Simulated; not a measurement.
**LaS: the structure under pressure**

Computed with an electronic-structure code (DFT PBEsol, scalar-relativistic, plane waves, PAW, unless a step's input says otherwise).

## 1. The structure to begin with

Symmetry: Fm-3m, No. 225, cubic system. The conventional cell has a = 5.540 Å, b = 5.540 Å, c = 5.540 Å, α = 90.00°, β = 90.00°, γ = 90.00°. Around La (site symmetry m-3m) lie 6 S at 2.77 Å. S (site symmetry m-3m) has 6 La at 2.77 Å as nearest neighbours.

As a file:

```xyz
2
Lattice="1.9586 -1.1308 3.1983 0.0000 2.2616 3.1983 -1.9586 -1.1308 3.1983" Properties=species:S:1:pos:R:3 pbc="T T T"
La    0.0000    0.0000    0.0000
S     0.0000    0.0000    4.7975
```

## 2. Relaxing cell and atoms: LaS, no spin, 18 GPa

File input.yaml:

```yaml
crystal:
  lattice:
    - [1.9585649594, -1.1307780065, 3.1983231858]
    - [0.0, 2.2615560131, 3.1983231858]
    - [-1.9585649594, -1.1307780065, 3.1983231858]
  atoms:
    - { symbol: La, position: [0.0, 0.0, 0.0] }
    - { symbol: S, position: [0.5, 0.5, 0.5] }
scf:
  occupations: { method: gaussian, width: 0.05 }
output:
  forces: true
  stress: true
  eigenvalues: true
  write_density: true
  write_potential: true
  elf: true
  volumetric_format: npy
hamiltonian:
  xc: pbesol
relax:
  f_tol: 0.005
  max_steps: 60
  cell: { stress_tol: 0.03, p_target: 18.0, fix: [shape] }
kpoints:
  mp_grid: { grid: [14, 14, 14] }
```

On the command line:

```sh
$ dft run input.yaml --threads 4 --pin off --max-ram 8192MiB --backend cpu --events-out ev --progress --plain --runs-dir out
```

What time and memory should one allow on 4 threads of Intel Xeon Platinum 8259CL at 2.50GHz (Skylake/Cascade Lake), shared host?

About 8.2 s, with a peak of 0.53 GiB.
